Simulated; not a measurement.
**triplet SiF2 at 6 levels**

We compute a comparison of 6 runs (UHF/STO-3G, U-r2SCAN0/STO-3G, UPBE/STO-3G, USVWN5/STO-3G, UCCSDT(Q)/STO-3G, UCCSD(T)/STO-3G) of triplet SiF2. 

Program for the calculation: unnamed code.

36 further runs of the same task are left out: 4 that didn't finish, 32 set aside as unsound or not needed.

**What is known from experiment.**

The species is the free difluorosilylene molecule, with a singlet ground state, X ¹A₁. All values are taken from reference works.

Geometry offers the most direct comparison. Microwave spectroscopy gives an equilibrium Si–F distance of 1.590 Å and an equilibrium F–Si–F angle of 100.8° [5], which correspond to the minimum of a calculated potential surface. The effective r₀ angle is 101.0° [4]. The rotational constants A₀ = 1.021, B₀ = 0.294 and C₀ = 0.228 cm⁻¹ [4] belong to the ground vibrational level, so constants computed from a static geometry differ from them by vibrational averaging.

For the gas, the symmetric stretch is given as 853 cm⁻¹ and the bend as 344 cm⁻¹ [3]. A second compilation puts the bend at 345 cm⁻¹, listed with matrix data but possibly from gas-phase work, and the symmetric and antisymmetric stretches of the matrix-isolated molecule at 851.5 and 864.6 cm⁻¹ [2]. These are observed fundamentals. Harmonic frequencies should lie above them, by roughly 10 cm⁻¹ for the stretches and less for the bend. The matrix values also contain a shift due to the host, which a calculation on the free molecule leaves out.

The electric dipole moment of the singlet is 1.23 ± 0.02 D [1].

Two excited states have r₀ structures from electronic spectroscopy. The triplet ³B₁ has a bond length of 1.586 Å and an angle of 113.1°, and the singlet ¹B₁ has 1.601 Å and 115.9° [3]. The origin T₀₀ of the triplet lies 26319.478 cm⁻¹ above the ground state [3]. It connects the lowest vibrational levels of the two states, so its counterpart is the adiabatic energy difference corrected for the change in zero-point energy, not the vertical excitation energy. The singlet A ¹B₁ is excited from the ground state at 225 nm in laser-induced fluorescence on fluorine-containing plasmas [6]. That wavelength marks a vibronic transition and is likewise no measure of the vertical energy.

The enthalpy of formation is much less settled. The values for the gas are −638 ± 6 kJ/mol at 298 K [9], −619 ± 17 kJ/mol from tensimetric work [7], −587.85 kJ/mol [8] and −582 kJ/mol from transpiration measurements [7]. The first two agree within their uncertainties. The last two are older values and carry less weight. With 56 kJ/mol between the extremes, the set can expose a gross error in a computed enthalpy but cannot rank good methods.

The first ionisation energy of 11.29 ± 0.1 eV, from retarding-potential-difference electron impact [10], is an old threshold. Later values are lower, near 10.8 eV, and it is a poor target for calculation.

Sources

[1] a printed reference work, on gas-phase electric dipole moments of inorganic molecules
[2] a printed reference work, on vibrational frequencies of triatomic metal halides
[3] a printed reference work, on spectroscopy of triatomic heavy carbene analogs
[4] a printed reference work, on rotational constants and geometry of small molecules
[5] a printed reference work, on gas-phase molecular structures of inorganic molecules
[6] a printed reference work, on laser-induced fluorescence detection of plasma species
[7] a printed reference work, on structures and heats of formation of silylenes
[8] a printed reference work, on thermochemical and exergy tables of inorganic chemicals
[9] a printed reference work, on enthalpies of formation of free radicals
[10] a printed reference work, on ionization and appearance potentials of silicon compounds

The runs below aren't set against these values.

### Step 1. The molecule

The species is SiF2 (3 atoms), meant as a triplet with charge 0. As SMILES of the parent species, `F[Si]F`. Geometry: relaxed at GFN2-xTB. That shape belongs to the parent species and isn't relaxed for this state.

Bond lengths: Si1–F2 1.617 Å, Si1–F3 1.616 Å. Angles: F2–Si1–F3 92.6°.

### Step 2. The energy at UHF/STO-3G (run 1)

The input, in.yaml:

```yaml
crystal:
  periodic: [false, false, false]
  atoms:
    - {symbol: Si, position_ang: [0.004220, -0.007680, -0.744810]}
    - {symbol: F, position_ang: [1.165930, -0.017340, 0.380560]}
    - {symbol: F, position_ang: [-1.170150, 0.025020, 0.364240]}
basis:
  gaussian: {orbitals: STO-3G}
total_charge: 0
magnetization: {spin_polarized: true, initial_magnetization: 2}
hamiltonian: {xc: hf}
accuracy: high
```

On the command line:

```bash
dft run in.yaml --threads 1 --pin off --max-ram 2610MiB --events-out events.jsonl --progress --plain --runs-dir runs
```

Standard output:

```text
Warning: RAYON_NUM_THREADS=1 ignored (pool sized by the plan → 1); use --threads N
Functional definition: HF
  name "HF"
  exchange = exact_x
  correlation = 0
336 factors; integrals over basis functions are off by at most 3.3e-8 eV
mean field evaluation 1: about -13102.4879 eV, gradient 1.3e1 eV
mean field evaluation 2: about -13102.5589 eV, gradient 1.3e1 eV
mean field evaluation 4: about -13104.2757 eV, gradient 1.3e0 eV
mean field evaluation 8: about -13104.3082 eV, gradient 1.4e-2 eV
mean field -13104.30822764 eV, -481.5744449466 hartree, gradient 2.7e-8 eV, S^2 2.008496; 0 other end points of the search recorded, 0 dependent functions left out
reference -13104.30822764 eV, -481.5744449466 hartree; 17, 15 occupied and 2, 4 virtual orbitals, 336 factors
Total energy: -13104.30822764 eV, -481.5744449466 hartree
```

Wall time 0.14 s (1 thread of Arm Neoverse V1, shared host).

### Step 3. A single-point energy at U-r2SCAN0/STO-3G (run 2)

The input, molecule.yaml:

```yaml
crystal:
  periodic: [false, false, false]
  atoms:
    - {symbol: Si, position_ang: [0.004220, -0.007680, -0.744810]}
    - {symbol: F, position_ang: [1.165930, -0.017340, 0.380560]}
    - {symbol: F, position_ang: [-1.170150, 0.025020, 0.364240]}
basis:
  gaussian:
    orbitals: STO-3G
magnetization:
  spin_polarized: true
  initial_magnetization: 2
hamiltonian:
  xc: {name: r2SCAN0}
accuracy: high
```

On the command line:

```bash
dft run molecule.yaml --threads 1 --pin off --max-ram 2610MiB --events-out events.jsonl --progress --plain --runs-dir runs
```

Standard output:

```text
Warning: RAYON_NUM_THREADS=1 ignored (pool sized by the plan → 1); use --threads N
Functional definition: r2SCAN0
  name "r2SCAN0"
  parameter a = 0.25
  parameter k0 = 0.174
  parameter k1 = 0.065
  parameter a1 = 4.9479
  exchange = (1 - a)*r2scan_x(k0 = k0, k1 = k1, a1 = a1) + a*exact_x
  correlation = r2scan_c
336 factors; integrals over basis functions are off by at most 3.3e-8 eV
mean field evaluation 1: about -13134.6042 eV, gradient 1.0e1 eV
mean field evaluation 2: about -13134.2041 eV, gradient 1.3e1 eV
mean field evaluation 4: about -13135.5130 eV, gradient 1.3e-1 eV
mean field evaluation 8: about -13135.5030 eV, gradient 4.5e-3 eV
mean field evaluation 16: about -13135.5030 eV, gradient 4.8e-7 eV
mean field -13135.50298958 eV, -482.7208313033 hartree, gradient 2.5e-8 eV, S^2 2.003716; 0 other end points of the search recorded, 0 dependent functions left out
reference -13135.50298995 eV, -482.7208313171 hartree; 17, 15 occupied and 2, 4 virtual orbitals, 336 factors
Total energy: -13135.50298995 eV, -482.7208313171 hartree
```

It took 4.5 s on 1 thread of Arm Neoverse V1, shared host; peak memory 0.2 GiB.

Runs 3 to 5 aren't shown in full; the table further down has their settings and results.

### Step 4. A single-point energy at UCCSD(T)/STO-3G (run 6)

The input, molecule.yaml:

```yaml
crystal:
  periodic: [false, false, false]
  atoms:
    - {symbol: Si, position_ang: [0.004220, -0.007680, -0.744810]}
    - {symbol: F, position_ang: [1.165930, -0.017340, 0.380560]}
    - {symbol: F, position_ang: [-1.170150, 0.025020, 0.364240]}
basis:
  gaussian: {orbitals: STO-3G}
scf: {omitted_lower_state_checks: [cluster_reference, increment]}
accuracy: high
magnetization: {spin_polarized: true, initial_magnetization: 2}
correlation: {method: ccsd_t, frozen_orbitals: {F: 1, Si: 5}}
```

On the command line:

```bash
dft run molecule.yaml --threads 1 --pin off --max-ram 2610MiB --events-out events.jsonl --progress --plain --runs-dir runs
```

Standard output (excerpt; [...] marks lines left out):

```text
Warning: RAYON_NUM_THREADS=1 ignored (pool sized by the plan → 1); use --threads N
[... 2 set-up lines as earlier in the session ...]
[...]
336 factors; integrals over basis functions are off by at most 3.3e-8 eV
[...]
mean field -13104.30822764 eV, -481.5744449466 hartree, gradient 2.7e-8 eV, S^2 2.008496; 0 other end points of the search recorded, 0 dependent functions left out
7 core orbitals not correlated: weight in the atoms' cores, before any rotation towards them, 1.000 or more for the frozen orbitals, at most 0.000 for the correlated occupied ones
reference -13104.30822764 eV, -481.5744449466 hartree; 10, 8 occupied and 2, 4 virtual orbitals, 336 factors
second order -1.37126971 eV of doubles, -0.00000000 eV of singles
cycle   1  -1.55269261 eV  change   -1.8e-1 eV  update   8.0e-2
[...]
cycle  24  -1.79516010 eV  change  -5.0e-10 eV  update   1.4e-9
perturbative correction -0.12324365 eV, -0.0045291207 hartree
Total energy: -13106.22663139 eV, -481.6449449841 hartree
Checks for a lower state left out: cluster_reference, increment
```

Wall time 0.26 s (1 thread of Arm Neoverse V1, shared host).

### Step 5. All runs side by side

| run | level | frozen core orbitals | energy (Eh) | ⟨S²⟩ | wall time |
| --- | --- | --- | --- | --- | --- |
| 1 | UHF/STO-3G | – | -481.574445 | 2.008 | 0.14 s |
| 2 | U-r2SCAN0/STO-3G | – | -482.720831 | 2.004 | 4.5 s |
| 3 | UPBE/STO-3G | – | -482.442382 | 2.001 | 2.7 s |
| 4 | USVWN5/STO-3G | – | -480.309532 | 2.000 | 1.8 s |
| 5 | UCCSDT(Q)/STO-3G | 7 | -481.646372 | 2.008 | 1.1 s |
| 6 | UCCSD(T)/STO-3G | 7 | -481.644945 | 2.008 | 0.26 s |

### Step 6. Outcome

```
                                          quantity          value
                               run 6: total energy  -481.64494 Eh
run 6: correlation energy (7 core orbitals frozen)      -70.5 mEh
                             run 6: (T) correction      -4.53 mEh
          run 6: ⟨S²⟩ of the reference determinant          2.008
                              run 6: T1 diagnostic          0.021
```

Below the UHF energy at the same shape and in the same basis (STO-3G): UCCSDT(Q) -71.9 mEh; UCCSD(T) -70.5 mEh. Totals of different functionals can't be ranked against each other. In runs 1, 2, 3, 4, 5, 6 the basis is minimal, so the values are rough. All runs together took 11 s, the longest 4.5 s.
